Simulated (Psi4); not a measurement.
# CC3/cc-pVTZ run of CS (carbon monosulfide)

What is the vertical singlet–triplet gap of CS (carbon monosulfide) at CC3/cc-pVTZ? 

The calculation is run with Psi4 1.11.

16 further runs of the same task are left out: 16 that didn't finish.

**Experimental background.**

Carbon monosulfide is a diatomic molecule, described here in the gas phase. The values are compiled ones from reference works.

The equilibrium distance between carbon and sulfur is given as 1.53 Å [5], and a second compilation puts the bond length at 1.5349 Å [7], which rounds to the same figure. The rotational constant of the vibrational ground state, B₀, is 0.817085 cm⁻¹ [9]. Zero-point vibration makes B₀ smaller, by roughly 0.4 %, than the constant Bₑ that follows from a calculated equilibrium bond length.

The electric dipole moment is listed as 1.958 D [4] and as 1.98 D [5], a difference of about 0.02 D.

For the first ionisation energy, one compilation gives 11.33 ± 0.01 eV [1] and another 11.71 eV [2]. The higher figure is an old one and lies well above the usual value of about 11.3 eV, so the lower is to be preferred. Electron spectroscopy gives a vertical ionisation energy of 11.4 eV for the outermost valence shell [3]; this refers to ionisation at the geometry of the neutral molecule, and is to be compared with a calculation in which the ion is not allowed to relax. The electron affinity is small, at 0.21 eV [6] or 0.20 eV [2].

The energy needed to break the molecule into its atoms is listed as 173.6 ± 3.5 kcal/mol [7], an old value; more recent work places it slightly lower. The proton affinity, which measures the energy released when the gaseous molecule takes up a proton, is 791.5 kJ/mol [8].

Sources

[1] a printed reference work, on ionization potentials of gas-phase molecules
[2] a printed reference work, on absolute electronegativity and hardness of atoms and ligands
[3] a printed reference work, on molecular photoionization in astrophysics and aeronomy
[4] a printed reference work, on electric dipole moments of small molecules
[5] a printed reference work, on bond lengths and dipole moments of small molecules
[6] a printed reference work, on molecular dipole moments, polarizabilities and electron affinities
[7] a printed reference work, on bond lengths and energies of heteronuclear diatomics
[8] a printed reference work, on gas-phase proton affinities of small molecules
[9] a printed reference work, on infrared, rotational and Raman spectroscopy of small molecules

The runs below aren't set against these values.

### 1 Starting point

The species is CS (2 atoms), meant as a singlet with charge 0. SMILES: `[C-]#[S+]`. Geometry: the measured bond length.

Bond lengths: C1–S2 1.535 Å.

### 2 A single-point energy at CC3/cc-pVTZ

calc.inp reads:

```
memory 1600 mb

molecule m {
  0 1
  C      0.000000     0.000000     0.000000
  S      0.000000     0.000000     1.534941
  symmetry c1
}

set puream true
set e_convergence 1e-09
set d_convergence 1e-08
set scf_type pk
set num_frozen_docc 6

energy_value, wavefunction = energy('cc3/cc-pVTZ', return_wfn=True)
print_variables()
```

On the command line:

```console
$ psi4 -i calc.inp -o calc.out -n 1
```

calc.out:

```text
[...]
  Running in c1 symmetry.
[...]
  Nuclear repulsion =   33.096394079199136
[...]
  Multiplicity = 1
[...]
  Nalpha       = 11
  Nbeta        = 11
[...]
    Number of basis functions: 64
[...]
   @RHF iter   1:  -435.33507055875066   -6.42811e-01   2.34519e-03 DIIS/ADIIS
[...]
   @RHF iter  10:  -435.35268716284287   -2.95586e-12   1.88205e-09 DIIS
[...]
    Orbital Energies [Eh]
    ---------------------
    Doubly Occupied:
       1A    -91.998969     2A    -11.354024     3A     -9.006257
       4A     -6.686303     5A     -6.685255     6A     -6.685255
       7A     -1.100184     8A     -0.691118     9A     -0.469410
      10A     -0.461945    11A     -0.461945
[...]
  @RHF Final Energy:  -435.35268716284287
   => Energetics <=
    Nuclear Repulsion Energy =             33.0963940791991362
    One-Electron Energy =                -665.6968330084295076
    Two-Electron Energy =                 197.2477517663874380
    Total Energy =                       -435.3526871628429262
[...]
 Multipole Moments:
 ------------------------------------------------------------------------------------
     Multipole            Electronic (a.u.)      Nuclear  (a.u.)        Total (a.u.)
 ------------------------------------------------------------------------------------
 L = 1.  Multiply by 2.5417464519 to convert [e a0] to [Debye]
 Dipole X            :          0.0000000            0.0000000            0.0000000
 Dipole Y            :         -0.0000000            0.0000000           -0.0000000
 Dipole Z            :          0.6020139            0.0110540            0.6130678
 Magnitude           :                                                    0.6130678
[...]
      * MP2 total energy                      = -435.655485617967713
[...]
```

It took 14 s on 1 thread of AMD EPYC 9R45 (Zen 5), shared host; peak memory 0.42 GiB.

### 3 The triplet

calc.dat reads:

```
memory 1.6 GB

molecule mol {
  0 3
  C      0.000000     0.000000     0.000000
  S      0.000000     0.000000     1.534941
  units angstrom
  symmetry c1
}

set {
  reference uhf
  puream true
  e_convergence 1e-09
  d_convergence 1e-08
  scf_type pk
  num_frozen_docc 6
  maxiter 100
}

e_tot, wfn = energy("cc3/cc-pVTZ", return_wfn=True)
print_variables()
```

On the command line:

```console
$ psi4 -i calc.dat -o calc.out -n 1
```

calc.out:

```text
[...]
  Running in c1 symmetry.
[...]
  Nuclear repulsion =   33.096394079199136
[...]
  Multiplicity = 3
[...]
  Nalpha       = 12
  Nbeta        = 10
[...]
    Number of basis functions: 64
[...]
   @UHF iter   1:  -435.22233929627481   -5.30080e-01   2.86246e-03 DIIS/ADIIS
[...]
   @UHF iter  18:  -435.26982736870099   -2.26805e-11   2.13509e-09 DIIS
[...]
   @S^2 Observed:                2.376082291E+00
[...]
    Orbital Energies [Eh]
    ---------------------
    Alpha Occupied:
       1A    -91.988599     2A    -11.345147     3A     -8.991598
       4A     -6.675817     5A     -6.673825     6A     -6.660879
       7A     -1.114008     8A     -0.764207     9A     -0.555789
      10A     -0.551877    11A     -0.482791    12A     -0.314925
    Alpha Virtual:
      13A      0.039903    14A      0.214721    15A      0.348025
      16A      0.392318    17A      0.393002    18A      0.419207
      19A      0.469845    20A      0.497495    21A      0.515467
      22A      0.527138    23A      0.533901    24A      0.604398
      25A      0.639386    26A      0.762830    27A      0.869762
[...]
  @UHF Final Energy:  -435.26982736870099
   => Energetics <=
    Nuclear Repulsion Energy =             33.0963940791991362
    One-Electron Energy =                -665.7769484424121629
    Two-Electron Energy =                 197.4107269945120038
    Total Energy =                       -435.2698273687009873
  UHF NO Occupations:
  HONO-2 :   10  A 1.8062923
  HONO-1 :   11  A 1.0000000
[...]
 Multipole Moments:
 ------------------------------------------------------------------------------------
     Multipole            Electronic (a.u.)      Nuclear  (a.u.)        Total (a.u.)
 ------------------------------------------------------------------------------------
 L = 1.  Multiply by 2.5417464519 to convert [e a0] to [Debye]
 Dipole X            :         -0.0000000            0.0000000           -0.0000000
 Dipole Y            :         -0.0000000            0.0000000           -0.0000000
 Dipole Z            :         -0.2212147            0.0110540           -0.2101608
 Magnitude           :                                                    0.2101608
[...]
      * MP2 total energy                      = -435.508185133895893
[...]
```

Wall time 99 s (1 thread of AMD EPYC 9R45 (Zen 5), shared host); peak memory 0.42 GiB.

### 4 Results

At CC3/cc-pVTZ, 6 core orbitals frozen:

| quantity | value |
| --- | --- |
| singlet: ground-state or mean-field energy | -435.69475 Eh |
| singlet: HOMO energy (Hartree–Fock orbitals) | -12.57 eV |
| singlet: LUMO energy (Hartree–Fock orbitals) | 1.67 eV |
| singlet: HOMO–LUMO gap (Hartree–Fock orbitals) | 14.24 eV |
| singlet: correlation energy (6 core orbitals frozen) | -342.1 mEh |
| singlet: T1 diagnostic | 0.023 |
| triplet: ground-state or mean-field energy | -435.56516 Eh |
| triplet: HOMO energy (Hartree–Fock orbitals) (highest over α and β) | -8.57 eV |
| triplet: LUMO energy (Hartree–Fock orbitals) (lowest over α and β) | 0.50 eV |
| triplet: correlation energy (6 core orbitals frozen) | -295.3 mEh |
| triplet: ⟨S²⟩ of the reference determinant | 2.376 |
| triplet: T1 diagnostic | 0.104 |
| vertical energy of the triplet above the singlet | 3.526 eV |

At this shape the triplet lies 3.53 eV (340 kJ/mol) above the singlet. The T1 diagnostic (singlet) of 0.023 is above the customary mark for such species, so a single reference may not serve. ⟨S²⟩ (triplet) is 2.38 where a pure triplet has 2.00: the reference is spin-contaminated. The T1 diagnostic (triplet) of 0.104 is above the customary mark for such species, so a single reference may not serve.
